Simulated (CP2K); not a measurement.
# PM6 run of GeO (SMILES [O]=[Ge])

Aim: the vertical ionisation energy of GeO at PM6, from 2 runs. 

Program for the calculation: CP2K 2026.2.

11 further runs of the same task are left out: 11 that didn't finish.

**What is known from experiment.**

Germanium monoxide is a closed-shell diatomic with ten valence electrons, isovalent with CO and SiO, and it has a short, strong and polar multiple bond.

The equilibrium Ge–O distance in the X ¹Σ⁺ ground state, compiled from spectroscopy, is 1.625 Å [2]. Two other reference works give 1.651 Å [3] and 1.650 Å [4] for the gaseous molecule. These are old values, too long by about 0.03 Å, and the shorter distance is the one to set beside a computed equilibrium geometry.

The harmonic wavenumber ωₑ of the ground state is 986.49 cm⁻¹, also a compiled spectroscopic value [2]. The observed stretching fundamental of ⁷⁴Ge¹⁶O in an inert gas matrix is 973 cm⁻¹ [5]. The two are different quantities: anharmonicity lowers the fundamental by roughly 9 cm⁻¹, and the matrix can shift it further. A harmonic calculation therefore belongs beside ωₑ.

For the strength of the bond, reference works give 669 kJ/mol [6] and, in an older compilation, a dissociation energy of 6.89 eV [7]; on a common scale they differ by about 4 kJ/mol. Both are somewhat higher than the later accepted value of roughly 660 kJ/mol. The polarity of the bond appears in a total dipole moment of 3.282 D for the gaseous molecule [1].

The compiled standard entropy of the gas, 219.91 J/(mol K) [8], is an old value, lower than later tables by about 4 J/(mol K).

Sources

[1] a printed reference work, on electric dipole moments of small molecules
[2] a printed reference work, on spectroscopic constants of ground-state diatomic molecules
[3] a printed reference work, on bond energies and lengths of gaseous monoxides
[4] a printed reference work, on bond properties of heteronuclear diatomic molecules
[5] a printed reference work, on vibrational frequencies of diatomic molecules and radicals
[6] a printed reference work, on melting points, boiling points and bond dissociation energies
[7] a printed reference work, on electron affinities and diatomic molecule dissociation energies
[8] a printed reference work, on germanium electrode potentials and thermodynamic data

This is context; the session makes no direct comparison.

### Step 1. The molecule

GeO has 2 atoms, charge 0, and is taken as a singlet. SMILES: `[O]=[Ge]`. Geometry: relaxed at PBE0-D4/def2-TZVP.

Bond lengths: O1–Ge2 1.623 Å.

### Step 2. A single-point energy at PM6

The input, molecule.xyz:

```xyz
2

O      0.000000     0.000000    -0.023040
Ge     0.000000     0.000000     1.599530
```

The input, qs.inp:

```
&FORCE_EVAL
 METHOD QUICKSTEP
 &DFT
  &QS
   METHOD PM6
   EPS_DEFAULT 1.0E-10
   &SE
    &COULOMB
     CUTOFF [angstrom] 50
     RC_RANGE [angstrom] 0
    &END COULOMB
    &EXCHANGE
     CUTOFF [angstrom] 50
     RC_RANGE [angstrom] 0
    &END EXCHANGE
   &END SE
  &END QS
  &POISSON
   PERIODIC NONE
   POISSON_SOLVER ANALYTIC
  &END POISSON
  &SCF
   SCF_GUESS ATOMIC
   EPS_SCF 1.0E-06
   MAX_SCF 40
   &OT
    MINIMIZER DIIS
    PRECONDITIONER FULL_ALL
   &END OT
   &OUTER_SCF
    EPS_SCF 1.0E-06
    MAX_SCF 8
   &END OUTER_SCF
  &END SCF
  &PRINT
   &MOMENTS
    PERIODIC F
    REFERENCE COM
    MAX_MOMENT 1
   &END MOMENTS
   &MO_CUBES
    NLUMO 5
    NHOMO -1
    WRITE_CUBE F
   &END MO_CUBES
   &HIRSHFELD OFF
   &END HIRSHFELD
  &END PRINT
 &END DFT
 &SUBSYS
  &CELL
   ABC 16 16 17.6
   PERIODIC NONE
  &END CELL
  &TOPOLOGY
   COORD_FILE_NAME molecule.xyz
   COORD_FILE_FORMAT XYZ
   &CENTER_COORDINATES
   &END CENTER_COORDINATES
  &END TOPOLOGY
 &END SUBSYS
&END FORCE_EVAL

&GLOBAL
 PROJECT qs
 RUN_TYPE ENERGY
 PRINT_LEVEL MEDIUM
&END GLOBAL
```

On the command line:

```bash
$ OMP_NUM_THREADS=1 cp2k.psmp -i qs.inp -o qs.out
```

Log:

```text
CP2K| version string:                                       CP2K version 2026.2
 CP2K| Input file name                                                    qs.inp

 GLOBAL| Basis set file name                                           BASIS_SET
 GLOBAL| Potential file name                                           POTENTIAL
 GLOBAL| Coordinate file name                                       molecule.xyz
 GLOBAL| Method name                                                        CP2K
 GLOBAL| Project name                                                         qs
 GLOBAL| Run type                                                         ENERGY
 GLOBAL| FFT library                                                       FFTW3
 GLOBAL| Diagonalization library                                       ScaLAPACK
 GLOBAL| Global print level                                               MEDIUM
 GLOBAL| Total number of message passing processes                             1
 GLOBAL| Number of threads for this process                                    1
 GLOBAL| CPU model name                                                  UNKNOWN

 CELL| Volume [angstrom^3]:                                          4505.600000
 CELL| Vector a [angstrom]:      16.000     0.000     0.000   |a| =    16.000000
 CELL| Vector b [angstrom]:       0.000    16.000     0.000   |b| =    16.000000
 CELL| Vector c [angstrom]:       0.000     0.000    17.600   |c| =    17.600000
 CELL| Angle (b,c), alpha [degree]:                                    90.000000
 CELL| Angle (a,c), beta  [degree]:                                    90.000000
 CELL| Angle (a,b), gamma [degree]:                                    90.000000
 CELL| Numerically orthorhombic:                                             YES
 CELL| Periodicity                                                          NONE

 GENERATE|  Preliminary Number of Bonds generated:                             0
 GENERATE|  Achieved consistency in connectivity generation.

                                   2008 - 2015

 SEMIEMPIRICAL|                             Coulomb Integral cutoff/taper values
 SEMIEMPIRICAL| Cutoff [a.u.]                                             94.486
 SEMIEMPIRICAL| Taper  [a.u.]                                             94.486
 SEMIEMPIRICAL| Range  [a.u.]                                              0.000

 SEMIEMPIRICAL|                            Exchange Integral cutoff/taper values
 SEMIEMPIRICAL| Cutoff [a.u.]                                             94.486
 SEMIEMPIRICAL| Taper  [a.u.]                                             94.486
 SEMIEMPIRICAL| Range  [a.u.]                                              0.000

 ATOMIC KIND INFORMATION

  1. Atomic kind: O                                     Number of atoms:       1

     Orbital Basis Set                                             Oxygen_STO-6G

       Number of orbital shell sets:                                           2
       Number of orbital shells:                                               2
       Number of primitive Cartesian functions:                               12
       Number of Cartesian basis functions:                                    4
       Number of spherical basis functions:                                    4
       Norm type:                                                              2

     AE Potential information for                                         Oxygen
       Gaussian exponent of the core charge distribution:               3.753049
       Electronic configuration (s p d ...):                       2   4   0   0

  2. Atomic kind: Ge                                    Number of atoms:       1

     Orbital Basis Set                                          Germanium_STO-6G

       Number of orbital shell sets:                                           2
       Number of orbital shells:                                               2
       Number of primitive Cartesian functions:                               12
       Number of Cartesian basis functions:                                    4
       Number of spherical basis functions:                                    4
       Norm type:                                                              2

     AE Potential information for                                      Germanium
       Gaussian exponent of the core charge distribution:               1.343725
       Electronic configuration (s p d ...):                       2   2   0   0

 MOLECULE KIND INFORMATION

 All atoms are their own molecule, skipping detailed information

 TOTAL NUMBERS AND MAXIMUM NUMBERS

  Total number of            - Atomic kinds:                                   2
                             - Atoms:                                          2
                             - Shell sets:                                     4
                             - Shells:                                         4
                             - Primitive Cartesian functions:                 24
                             - Cartesian basis functions:                      8
                             - Spherical basis functions:                      8

  Maximum angular momentum of the orbital basis functions:                     1

 MODULE QUICKSTEP: ATOMIC COORDINATES IN ANGSTROM

   Atom Kind Element         X             Y             Z       Z(eff)     Mass
      1    1 O     8      8.000000      8.000000      7.988715   6.0000  15.9994
      2    2 Ge   32      8.000000      8.000000      9.611285   4.0000  72.6400

 SCF PARAMETERS         Density guess:                                    ATOMIC
                        --------------------------------------------------------
                        max_scf:                                              40
                        max_scf_history:                                       0
                        max_diis:                                              4
                        --------------------------------------------------------
                        eps_scf:                                        1.00E-06
                        eps_scf_history:                                0.00E+00
                        eps_diis:                                       0.00E+00
                        eps_eigval:                                     1.00E-05
                        --------------------------------------------------------
                        level_shift [a.u.]:                             0.000000
                        --------------------------------------------------------
                        Outer loop SCF in use
                        No variables optimised in outer loop
                        eps_scf                                         1.00E-06
                        max_scf                                                8
                        No outer loop optimization
                        step_size                                       5.00E-01

 PW_GRID| Information for grid number                                          1
 PW_GRID| Cutoff [a.u.]                                                      1.0
 PW_GRID| spherical cutoff:                                                   NO
 PW_GRID|   Bounds   1             -7       7                Points:          15
 PW_GRID|   Bounds   2             -7       7                Points:          15
 PW_GRID|   Bounds   3             -7       7                Points:          15
 PW_GRID| Volume element (a.u.^3)   9.009         Volume (a.u.^3)     30405.2963
 PW_GRID| Grid span                                                    FULLSPACE

 POISSON| Solver                                                        ANALYTIC
 POISSON| Periodicity                                                       NONE

 Extrapolation method: initial_guess

 Number of electrons:                                                         10
 Number of occupied orbitals:                                                  5
 Number of molecular orbitals:                                                 5

 Number of orbital functions:                                                  8
 Number of independent orbital functions:                                      8

 SCF WAVEFUNCTION OPTIMIZATION

  ----------------------------------- OT ---------------------------------------
  Minimizer      : DIIS                : direct inversion
                                         in the iterative subspace
                                         using   7 DIIS vectors
                                         safer DIIS on
  Preconditioner : FULL_ALL            : diagonalization, state selective
  Precond_solver : DEFAULT
  stepsize       :    0.15000000                  energy_gap     :    0.08000000
  eps_taylor     :   0.10000E-15                  max_taylor     :             4
  ----------------------------------- OT ---------------------------------------

  Step     Update method      Time    Convergence         Total energy    Change
  ------------------------------------------------------------------------------
     1 OT DIIS     0.15E+00    0.0     0.55292073       -12.7135871290 -1.27E+01
     2 OT DIIS     0.15E+00    0.0     0.50944992       -13.2853038906 -5.72E-01
     3 OT DIIS     0.15E+00    0.0     0.22929224       -13.5041674075 -2.19E-01
     4 OT DIIS     0.15E+00    0.0     0.05845063       -13.5898534740 -8.57E-02
     5 OT DIIS     0.15E+00    0.0     0.03204852       -13.6076014829 -1.77E-02
     6 OT DIIS     0.15E+00    0.0     0.01297492       -13.6161439221 -8.54E-03
     7 OT DIIS     0.15E+00    0.0     0.00479919       -13.6165127576 -3.69E-04
     8 OT DIIS     0.15E+00    0.0     0.00285392       -13.6166361283 -1.23E-04
     9 OT DIIS     0.15E+00    0.0     0.00069853       -13.6166802990 -4.42E-05
    10 OT DIIS     0.15E+00    0.0     0.00049730       -13.6166837136 -3.41E-06
    11 OT DIIS     0.15E+00    0.0     0.00011745       -13.6166842529 -5.39E-07
    12 OT DIIS     0.15E+00    0.0     0.00006222       -13.6166843299 -7.70E-08
    13 OT DIIS     0.15E+00    0.0     0.00002878       -13.6166843610 -3.10E-08
    14 OT DIIS     0.15E+00    0.0     0.00000934       -13.6166843682 -7.24E-09
    15 OT DIIS     0.15E+00    0.0     0.00000531       -13.6166843689 -6.92E-10
    16 OT DIIS     0.15E+00    0.0     0.00000189       -13.6166843692 -2.84E-10
    17 OT DIIS     0.15E+00    0.0     0.00000062       -13.6166843692 -3.04E-11

  *** SCF run converged in    17 steps ***

  Core-core repulsion energy [eV]:                            159.43096768005995
  Core Hamiltonian energy [eV]:                              -625.34166921674955
  Two-electron integral energy [eV]:                          190.76375262600024
  Electronic energy [eV]:                                    -529.95979290374953

  Total energy [eV]:                                         -370.52882522368947

  Atomic reference energy [eV]:                               370.26362650169341
  Heat of formation [kcal/mol]:                                -6.11562829808874

  outer SCF iter =    1 RMS gradient =   0.62E-06 energy =        -13.6166843692
  outer SCF loop converged in   1 iterations or   17 steps

 POPULATION ANALYSIS

  # Atom   Element   Kind        Atomic population                    Net charge
       1      O         1                 6.700197                     -0.700197
       2      Ge        2                 3.299803                      0.700197
 # Total charge                          10.000000                      0.000000

 SE_DIPOLE| Dipole type                                             non-periodic
 SE_DIPOLE| Moment [a.u.]          -0.00000039      -0.00000067      -1.28456241
 SE_DIPOLE| Moment [Debye]         -0.00000099      -0.00000172      -3.26503165
 SE_DIPOLE| Derivative [a.u.]       0.00000000       0.00000000       0.00000000

 *** WARNING in qs_scf_post_se.F:140 :: Printing of MO cube files not ***
 *** implemented for Semi-Empirical method.                           ***

 ENERGY| Total FORCE_EVAL ( QS ) energy [hartree]            -13.616684369193317

 MEMORY| Estimated peak process memory [MiB]                                 139

 -------------------------------------------------------------------------------
 ----                             MULTIGRID INFO                            ----
 -------------------------------------------------------------------------------
 total grid count     :           600              cutoff [a.u.]            1.00

 -------------------------------------------------------------------------------
 -                                                                             -
 -                                T I M I N G                                  -
 -                                                                             -
 -------------------------------------------------------------------------------
 SUBROUTINE                       CALLS  ASD         SELF TIME        TOTAL TIME
                                MAXIMUM       AVERAGE  MAXIMUM  AVERAGE  MAXIMUM
 CP2K                                 1  1.0    0.003    0.003    0.137    0.137
 qs_energies                          1  2.0    0.000    0.000    0.129    0.129
 scf_env_do_scf                       1  3.0    0.000    0.000    0.127    0.127
 scf_env_do_scf_inner_loop           17  4.0    0.001    0.001    0.122    0.122
 qs_scf_new_mos                      17  5.0    0.000    0.000    0.112    0.112
 qs_scf_loop_do_ot                   17  6.0    0.000    0.000    0.112    0.112
 ot_scf_mini                         17  7.0    0.000    0.000    0.107    0.107
 dbcsr_multiply_generic             379 10.2    0.006    0.006    0.099    0.099
 ot_mini                             17  8.0    0.000    0.000    0.074    0.074
 qs_ot_get_derivative                17  9.0    0.000    0.000    0.059    0.059
 qs_ot_get_derivative_diag           16 10.0    0.000    0.000    0.044    0.044
 make_m2s                           758 11.2    0.003    0.003    0.041    0.041
 multiply_cannon                    379 11.2    0.018    0.018    0.028    0.028
 qs_ot_get_p                         18  7.9    0.000    0.000    0.024    0.024
 make_images                        758 12.2    0.008    0.008    0.021    0.021
 -------------------------------------------------------------------------------

 -------------------------------------------------------------------------------
```

It took 0.38 s on 1 thread of Arm Neoverse V1, shared host.

(Continued in part 2 of 2.)
